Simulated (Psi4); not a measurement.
**MP4(SDQ)/6-31G(d) (Cartesian functions) run of MgF2 (SMILES [F][Mg][F])**

What is the energy change on altering one bond length of MgF2 at MP4(SDQ)/6-31G* (Cartesian functions)? 

The calculation is run with Psi4 1.11.

1 further run of the same task is left out (set aside as unsound or not needed).

**Experimental background.**

All the values below are compiled ones from reference works, and they serve as general checks rather than fine tests.

The standard enthalpy of formation of the gas from the elements is given as −723.5 kJ/mol [1]. An older compiled value, −182.9 kcal/mol at 298.15 K [2], is about 40 kJ/mol more negative. The first is the better reference, since it lies close to the modern value of about −174 kcal/mol and the second does not.

The mean Mg–F bond energy is listed as 131.3 kcal/mol [5]. This is half the energy of separating the molecule into atoms, not the energy needed to remove the first fluorine. It is also an old figure, some 8 kcal/mol above what modern thermochemistry gives.

The Mg–F bond length is 177 pm in the isolated molecule [6], an older value from electron diffraction at high temperature. It is suited only to a check to within a few picometres, and thermal motion makes it longer than the calculated equilibrium distance.

Two sets of vibrational frequencies refer to molecules held in a matrix. One, listed for a linear molecule, has the symmetric stretch at 550, the bend at 249 and the antisymmetric stretch at 842 cm⁻¹ [3]. The other, listed for a bent molecule, has 477, 240 and 840 cm⁻¹ [4]. The bent geometry, the 477 cm⁻¹ assignment and the assignment of the bend have all been disputed, so the antisymmetric stretch is the most useful of the three for comparison. Anharmonicity and the interaction with the matrix both tend to place its observed band below the harmonic frequency calculated for the free molecule.

Sources

[1] a printed reference work, on thermodynamic data and electrode potentials of magnesium compounds
[2] a printed reference work, on thermodynamic tables of gaseous halides and elements
[3] a printed reference work, on vibrational frequencies of triatomic metal halide molecules
[4] a printed reference work, on vibrational frequencies of triatomic metal halides
[5] a printed reference work, on polar covalence and bond energies of gaseous halides
[6] a printed reference work, on bonding and geometry of period 3 fluorides

This is context; the session makes no direct comparison.

## (1) The structure to begin with

The species is MgF2 (3 atoms), meant as a singlet with charge 0. SMILES: `[F][Mg][F]`. Geometry: relaxed at PBE0-D4/def2-TZVP.

Bond lengths: F1–Mg2 1.746 Å, Mg2–F3 1.746 Å. Angles: F1–Mg2–F3 180.0°.

## (2) Energy and gradient at MP4(SDQ)/6-31G(d) (Cartesian functions)

Input file f2mg.xyz:

```xyz
3
F2Mg
F     -1.414800     0.734800    -0.700800
Mg    -0.003600    -0.021600    -0.004400
F      1.407500    -0.778000     0.691900
```

Input file run.py:

```python
import psi4

psi4.set_memory(1600000000)
psi4.set_num_threads(1)
psi4.set_output_file('output.dat', False)

with open('f2mg.xyz') as f:
    atoms = ''.join(f.readlines()[2:])
m = psi4.geometry('0 1\n' + atoms + '')

psi4.set_options({
    'basis': '6-31G*',
    'reference': 'rhf',
    'scf_type': 'pk',
    'freeze_core': True,
})

e_tot, wfn = psi4.gradient('mp4(sdq)', molecule=m, return_wfn=True)
print('gradient / Eh bohr^-1')
print(e_tot.np.round(6))
print(f'energy = {wfn.energy():.10f} Eh')
```

Started as:

```bash
$ python run.py
```

output.dat:

```text
[...]
  Running in c1 symmetry.
[...]
  Nuclear repulsion =   77.741575511207913
[...]
  Multiplicity = 1
[...]
  Nalpha       = 15
  Nbeta        = 15
[...]
    Number of basis functions: 49
[...]
   @RHF iter   1:  -398.46442559725637   -1.24228e+00   1.25597e-02 DIIS/ADIIS
[...]
      * MP2 total energy:                   -398.986359283015
[...]
      * MP3 total energy:                   -398.977343525204
[...]
      * MP2 total energy:                   -398.986358434133
[...]
      * MP3 total energy:                   -398.977345786502
[...]
   @RHF iter  12:  -398.60192727457229    2.84217e-13   4.60083e-11 DIIS
[...]
    Orbital Energies [Eh]
    ---------------------
    Doubly Occupied:
       1A    -49.041202     2A    -26.199099     3A    -26.198961
       4A     -3.791089     5A     -2.313949     6A     -2.313949
       7A     -2.311578     8A     -1.462064     9A     -1.456013
      10A     -0.589272    11A     -0.569091    12A     -0.554249
      13A     -0.554249    14A     -0.552296    15A     -0.552296
[...]
  @RHF Final Energy:  -398.60192727457229
   => Energetics <=
    Nuclear Repulsion Energy =             77.7314873460633606
    One-Electron Energy =                -715.7481145780295719
    Two-Electron Energy =                 239.4146999573939638
    Total Energy =                       -398.6019272745722901
[...]
 Multipole Moments:
 ------------------------------------------------------------------------------------
     Multipole            Electronic (a.u.)      Nuclear  (a.u.)        Total (a.u.)
 ------------------------------------------------------------------------------------
 L = 1.  Multiply by 2.5417464519 to convert [e a0] to [Debye]
 Dipole X            :          0.0000496            0.0000175            0.0000670
 Dipole Y            :          0.0000593            0.0000209            0.0000802
 Dipole Z            :         -0.0011326           -0.0003883           -0.0015209
 Magnitude           :                                                    0.0015244
[...]
      * MP2 total energy:                   -398.986359449188
[...]
      * MP3 total energy:                   -398.977340586362
[...]
```

The script printed:

```text
gradient / Eh bohr^-1
[[-0.00e+00 -0.00e+00 -3.30e-04]
 [ 1.00e-06  1.00e-06  5.50e-05]
 [-0.00e+00 -0.00e+00  2.75e-04]]
energy = -398.9891401322 Eh
```

Wall time 17 s (1 thread of AMD EPYC 7R43 (Zen 3), shared host); peak memory 0.24 GiB.

## (3) The distorted shape, same level

Input file f2mg.json:

```json
{
  "schema_name": "qcschema_input",
  "schema_version": 1,
  "molecule": {
    "schema_name": "qcschema_molecule",
    "schema_version": 2,
    "symbols": ["F", "Mg", "F"],
    "geometry": [-3.20689736, 1.67442585, -1.58750034, -0.00680301, -0.04081808, -0.00831479, 2.65978952, -1.47020692, 1.30750151],
    "molecular_charge": 0,
    "molecular_multiplicity": 1
  },
  "driver": "gradient",
  "model": {
    "method": "mp4(sdq)",
    "basis": "6-31G*"
  },
  "keywords": {
    "reference": "rhf",
    "scf_type": "pk",
    "freeze_core": true
  }
}
```

Started as:

```bash
$ psi4 --qcschema f2mg.json -n 1 --memory 1600MB
```

stdout:

```text
[...]
  Running in c1 symmetry.
[...]
  Nuclear repulsion =   71.170720767584427
[...]
  Multiplicity = 1
[...]
  Nalpha       = 15
  Nbeta        = 15
[...]
    Number of basis functions: 49
[...]
   @RHF iter   1:  -398.41751788321562   -1.27014e+00   1.26791e-02 ADIIS/DIIS
[...]
      * MP2 total energy:                   -398.954597083719
[...]
      * MP3 total energy:                   -398.943609956164
[...]
      * MP2 total energy:                   -398.954549516216
[...]
      * MP3 total energy:                   -398.943566836124
[...]
   @RHF iter  13:  -398.56477255946862    0.00000e+00   5.24899e-11 DIIS
[...]
    Orbital Energies [Eh]
    ---------------------
    Doubly Occupied:
       1A    -49.093022     2A    -26.213249     3A    -26.161602
       4A     -3.832595     5A     -2.356324     6A     -2.356324
       7A     -2.350562     8A     -1.472746     9A     -1.400628
      10A     -0.593394    11A     -0.566591    12A     -0.566591
      13A     -0.511227    14A     -0.502892    15A     -0.502892
[...]
  @RHF Final Energy:  -398.56477255946862
   => Energetics <=
    Nuclear Repulsion Energy =             71.1588513035739822
    One-Electron Energy =                -702.4859724034837427
    Two-Electron Energy =                 232.7623485404411383
    Total Energy =                       -398.5647725594685653
[...]
 Multipole Moments:
 ------------------------------------------------------------------------------------
     Multipole            Electronic (a.u.)      Nuclear  (a.u.)        Total (a.u.)
 ------------------------------------------------------------------------------------
 L = 1.  Multiply by 2.5417464519 to convert [e a0] to [Debye]
 Dipole X            :          0.0000491            0.0000174            0.0000664
 Dipole Y            :          0.0000593            0.0000210            0.0000802
 Dipole Z            :          0.3998929            0.1285909            0.5284838
 Magnitude           :                                                    0.5284838
[...]
      * MP2 total energy:                   -398.954644065646
[...]
      * MP3 total energy:                   -398.943652495708
[...]
```

The result, in JSON:

```text
{
 "driver": "gradient",
 "model": {
  "method": "mp4(sdq)",
  "basis": "6-31G*"
 },
 "success": true,
 "return_result": [-1.834680050620497e-07, -2.2157634178819745e-07, -0.07448142672471543, 4.856353092773315e-07, 5.865070484916585e-07, 0.07143586023496676, -3.021667465087103e-07, -3.649302495922736e-07, 0.003045566489748684],
 "properties": {
  "calcinfo_nbasis": 49,
  "calcinfo_nmo": 49,
  "calcinfo_nalpha": 15,
  "calcinfo_nbeta": 15,
  "calcinfo_natom": 3,
  "nuclear_repulsion_energy": 71.17072076758443,
  "return_energy": -398.9571843387063,
  "return_gradient": [-1.834680050620497e-07, -2.2157634178819745e-07, -0.07448142672471543, 4.856353092773315e-07, 5.865070484916585e-07, 0.07143586023496676, -3.021667465087103e-07, -3.649302495922736e-07, 0.003045566489748684],
  "mp2_same_spin_correlation_energy": -0.10975220856484094,
  "mp2_opposite_spin_correlation_energy": -0.2801040524784591,
  "mp2_singles_energy": 0.0,
  "mp2_doubles_energy": -0.38985626104330007,
  "mp2_correlation_energy": -0.38985626104330007,
  "mp2_total_energy": -398.95459708371857
 }
}
```

Run time: 16 s. Hardware: 1 thread of AMD EPYC 7R43 (Zen 3), shared host; peak memory 0.24 GiB.

## (4) Outcome

At MP4(SDQ)/6-31G* (Cartesian functions):

| quantity | value |
| --- | --- |
| first shape: total energy | -398.98914 Eh |
| first shape: correlation energy | -387.2 mEh |
| first shape: largest force on an atom | 0.017 eV/Å |
| distorted shape: total energy | -398.95718 Eh |
| distorted shape: correlation energy | -392.4 mEh |
| distorted shape: largest force on an atom | 3.830 eV/Å |
| energy change with the F1–Mg2 bond stretched from 1.746 to 2.095 Å | 0.870 eV |

In words: With the F1–Mg2 bond stretched from 1.746 to 2.095 Å the energy rises by 0.87 eV (20.1 kcal/mol).
